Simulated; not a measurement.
# singlet [SiH3]+: levels of theory compared

Aim: a comparison of 6 runs (B2PLYP/3-21G, BLYP/3-21G, HSE06/3-21G, SVWN5/3-21G, revPBE/6-31G*, CCSDT(Q)/6-31G*) of singlet [SiH3]+. 

The calculation is run with an electronic-structure code.

61 further runs of the same task are left out: 61 set aside as unsound or not needed.

**Experimental background.**

The silyl radical is a pyramid of $C_{3v}$ symmetry with three Si–H bonds and an unpaired electron in a silicon orbital of mixed 3s and 3p character; the values below are compiled ones from reference works. The 3p part of that orbital appears in ESR of the radical isolated in krypton, where the $^{29}\mathrm{Si}$ anisotropic coupling constant $B$ has a magnitude of $24$ G [5]. The isotropic $^{1}\mathrm{H}$ coupling of the matrix-trapped radical is $8.1$ G [6]. In krypton the radical rotates, and the observed $g_\perp = 2.005$ and $g_\parallel = 2.007$ [5] are motional averages, not the principal values of a fixed molecule.

The pyramid inverts through a planar form, and its umbrella mode $\nu_2$ ($A_1$) lies at $727.9\ \mathrm{cm^{-1}}$ in the gas [4]. This is an anharmonic interval in a double-well potential, so a harmonic frequency computed at the pyramidal minimum should lie above it.

For the energy of the bonds, the enthalpy of formation of the gas at $298$ K is given as $205.4 \pm 13$ kJ/mol [1] and as $200.4 \pm 2.5$ kJ/mol [2], which agree within their uncertainties. The $\mathrm{H_2Si{-}H}$ dissociation energy is listed as $268$ kJ/mol [3], which is low against the usual value of about $290$ kJ/mol and is doubtful as a benchmark. Adding an electron to the half-filled orbital releases $1.406$ eV, the electron affinity [3].

Sources

[1] a printed reference work, on heats of formation of free radicals
[2] a printed reference work, on enthalpies of formation of free radicals
[3] a printed reference work, on structure and properties of AH3 type molecules
[4] a printed reference work, on vibrational frequencies of pyramidal XH3 molecules
[5] a printed reference work, on ESR of matrix-isolated Group IV hydride radicals
[6] a printed reference work, on EPR hyperfine couplings of small inorganic radicals

This is context; the session makes no direct comparison.

## Step 1: The structure to begin with

[SiH3]+: 4 atoms, total charge +1, spin state singlet. SMILES of the parent species: `[SiH3]`. Geometry: relaxed at GFN2-xTB. That shape belongs to the parent species and isn't relaxed for this state.

Bond lengths: Si1–H2 1.449 Å, Si1–H3 1.449 Å, Si1–H4 1.448 Å. Angles: H2–Si1–H3 115.4°, H2–Si1–H4 115.4°, H3–Si1–H4 115.3°.

## Step 2: A single-point energy at B2PLYP/3-21G (run 1)

The input, input.yaml:

```yaml
crystal:
  periodic: [false, false, false]
  atoms:
    - {symbol: Si, position_ang: [0.206560, -0.018900, -0.115090]}
    - {symbol: H, position_ang: [0.587110, 0.661780, 1.105640]}
    - {symbol: H, position_ang: [-0.194960, -1.401590, 0.043390]}
    - {symbol: H, position_ang: [-0.598710, 0.758710, -1.033940]}
basis:
  gaussian:
    orbitals: 3-21G.json
accuracy: high
correlation:
  frozen_orbitals: {H: 0, Si: 5}
hamiltonian:
  xc: {name: B2PLYP}
total_charge: 1
```

The basis set 3-21G is read from a file made from the Basis Set Exchange's data (not shown).

Launch:

```sh
$ dft run input.yaml --threads 1 --pin off --max-ram 2610MiB --events-out events.jsonl --progress --plain --runs-dir runs
```

Standard output:

```text
Warning: RAYON_NUM_THREADS=1 ignored (pool sized by the plan → 1); use --threads N
Functional definition: B2PLYP
  name "B2PLYP"
  parameter a = 0.53
  parameter c = 0.27
  exchange = (1 - a)*b88_x + a*exact_x
  correlation = (1 - c)*lyp_c + c*(mp2_os + mp2_ss)
377 factors; integrals over basis functions are off by at most 2.9e-9 eV
mean field evaluation 1: about -7869.5605 eV, gradient 4.9e0 eV
mean field evaluation 2: about -7869.5492 eV, gradient 4.9e0 eV
mean field evaluation 4: about -7869.6485 eV, gradient 1.0e-1 eV
mean field evaluation 8: about -7869.6485 eV, gradient 1.4e-4 eV
mean field -7869.64847163 eV, -289.2042470930 hartree, gradient 2.3e-8 eV, S^2 0.000000; 0 other end points of the search recorded, 0 dependent functions left out
5 core orbitals not correlated: weight in the atoms' cores, before any rotation towards them, 1.000 or more for the frozen orbitals, at most 0.000 for the correlated occupied ones
reference -7869.64848990 eV, -289.2042477643 hartree; 3, 3 occupied and 11, 11 virtual orbitals, 377 factors
second order -1.67267330 eV of doubles, -0.00000000 eV of singles
Total energy: -7870.10011169 eV, -289.2208445590 hartree
```

Run time: 0.74 s. Hardware: 1 thread of Arm Neoverse V2, shared host.

## Step 3: The energy at BLYP/3-21G (run 2)

The input, molecule.yaml:

```yaml
crystal:
  periodic: [false, false, false]
  atoms:
    - symbol: Si
      position_ang: [0.206560, -0.018900, -0.115090]
    - symbol: H
      position_ang: [0.587110, 0.661780, 1.105640]
    - symbol: H
      position_ang: [-0.194960, -1.401590, 0.043390]
    - symbol: H
      position_ang: [-0.598710, 0.758710, -1.033940]
basis:
  gaussian:
    orbitals: 3-21G.json
total_charge: 1
hamiltonian:
  xc: {name: BLYP}
accuracy: high
```

The basis set 3-21G is read from a file made from the Basis Set Exchange's data (not shown).

Launch:

```sh
$ dft run molecule.yaml --threads 1 --pin off --max-ram 2610MiB --events-out events.jsonl --progress --plain --runs-dir runs
```

Standard output:

```text
Warning: RAYON_NUM_THREADS=1 ignored (pool sized by the plan → 1); use --threads N
Functional definition: BLYP
  name "BLYP"
  parameter beta = 0.0042
  parameter a = 0.04918
  parameter b = 0.132
  parameter c = 0.2533
  parameter d = 0.349
  exchange = b88_x(beta = beta)
  correlation = lyp_c(a = a, b = b, c = c, d = d)
377 factors; integrals over basis functions are off by at most 2.9e-9 eV
mean field evaluation 1: about -7873.1094 eV, gradient 1.2e1 eV
mean field evaluation 2: about -7873.6193 eV, gradient 4.6e0 eV
mean field evaluation 4: about -7873.7326 eV, gradient 1.5e-1 eV
mean field evaluation 8: about -7873.7129 eV, gradient 9.0e-4 eV
mean field -7873.71293264 eV, -289.3536132803 hartree, gradient 2.4e-8 eV, S^2 0.000000; 0 other end points of the search recorded, 0 dependent functions left out
reference -7873.71297157 eV, -289.3536147109 hartree; 8, 8 occupied and 11, 11 virtual orbitals, 377 factors
Total energy: -7873.71297157 eV, -289.3536147109 hartree
```

Run time: 0.52 s. Hardware: 1 thread of Arm Neoverse V2, shared host.

## Step 4: A single-point energy at HSE06/3-21G (run 3)

Edit input.yaml of step 2 so:

```diff
@@ -8,9 +8,5 @@
 basis:
-  gaussian:
-    orbitals: 3-21G.json
+  gaussian: {orbitals: 3-21G.json}
+total_charge: 1
+hamiltonian: {xc: {name: HSE06}}
 accuracy: high
-correlation:
-  frozen_orbitals: {H: 0, Si: 5}
-hamiltonian:
-  xc: {name: B2PLYP}
-total_charge: 1
```

The basis set 3-21G is read from a file made from the Basis Set Exchange's data (not shown).

Launch:

```sh
$ dft run input.yaml --threads 1 --pin off --max-ram 2610MiB --events-out events.jsonl --progress --plain --runs-dir runs
```

Standard output:

```text
Warning: RAYON_NUM_THREADS=1 ignored (pool sized by the plan → 1); use --threads N
Functional definition: HSE06
  name "HSE06"
  parameter a = 0.25
  parameter omega = 0.11/bohr
  exchange = pbe_x - a*pbe_x_sr(omega) + a*exact_x_sr(omega)
  correlation = pbe_c
377 factors; integrals over basis functions are off by at most 2.9e-9 eV
66 factors; integrals over basis functions are off by at most 2.2e-9 eV
mean field evaluation 1: about -7870.0069 eV, gradient 7.3e0 eV
mean field evaluation 2: about -7870.2316 eV, gradient 1.6e0 eV
mean field evaluation 4: about -7870.2464 eV, gradient 2.5e-1 eV
mean field evaluation 8: about -7870.2323 eV, gradient 1.9e-3 eV
mean field -7870.23231428 eV, -289.2257029146 hartree, gradient 4.7e-9 eV, S^2 0.000000; 0 other end points of the search recorded, 0 dependent functions left out
reference -7870.23231665 eV, -289.2257030017 hartree; 8, 8 occupied and 11, 11 virtual orbitals, 377 factors
Total energy: -7870.23231665 eV, -289.2257030017 hartree
```

Wall time 0.68 s (1 thread of Arm Neoverse V2, shared host).

Runs 4 to 5 aren't shown in full; the table further down has their settings and results.

## Step 5: A single-point energy at CCSDT(Q)/6-31G(d) (spherical functions) (run 6)

The input, run.yaml:

```yaml
basis:
  gaussian:
    orbitals: 6-31G_st_-spherical.json
crystal:
  periodic: [false, false, false]
  atoms:
    - {symbol: Si, position_ang: [0.206560, -0.018900, -0.115090]}
    - {symbol: H, position_ang: [0.587110, 0.661780, 1.105640]}
    - {symbol: H, position_ang: [-0.194960, -1.401590, 0.043390]}
    - {symbol: H, position_ang: [-0.598710, 0.758710, -1.033940]}
correlation:
  method: ccsdt_q
  frozen_orbitals: {H: 0, Si: 5}
scf:
  omitted_lower_state_checks: [cluster_reference, increment]
accuracy: high
magnetization:
  spin_polarized: false
  initial_magnetization: 0
total_charge: 1
```

The basis set 6-31G* is read from a file made from the Basis Set Exchange's data (not shown).

Launch:

```sh
$ dft run run.yaml --threads 1 --pin off --max-ram 2610MiB --events-out events.jsonl --progress --plain --runs-dir runs
```

Standard output:

```text
Warning: RAYON_NUM_THREADS=1 ignored (pool sized by the plan → 1); use --threads N
[... 11 lines left out ...]
5 core orbitals not correlated: weight in the atoms' cores, before any rotation towards them, 1.000 or more for the frozen orbitals, at most 0.000 for the correlated occupied ones
[... 23 lines left out ...]
Total energy: -7902.12133045 eV, -290.3976026437 hartree
Checks for a lower state left out: cluster_reference, increment
```

It took 0.32 s on 1 thread of Arm Neoverse V2, shared host.

## Step 6: Overview of the runs

| run | level | frozen core orbitals | energy (Eh) | wall time |
| --- | --- | --- | --- | --- |
| 1 | B2PLYP/3-21G | 5 | -289.220845 | 0.74 s |
| 2 | BLYP/3-21G | – | -289.353615 | 0.52 s |
| 3 | HSE06/3-21G | – | -289.225703 | 0.68 s |
| 4 | SVWN5/3-21G | – | -288.162783 | 0.36 s |
| 5 | revPBE/6-31G* (spherical functions) | – | -290.832236 | 0.66 s |
| 6 | CCSDT(Q)/6-31G* (spherical functions) | 5 | -290.397603 | 0.32 s |

## Step 7: Outcome

| quantity | value |
| --- | --- |
| run 6: total energy | -290.39760 Eh |
| run 6: correlation energy (5 core orbitals frozen) | -85.5 mEh |
| run 6: T1 diagnostic | 0.012 |

**Reading.** Totals of different functionals can't be ranked against each other. All runs together took 3.3 s, the longest 0.74 s.
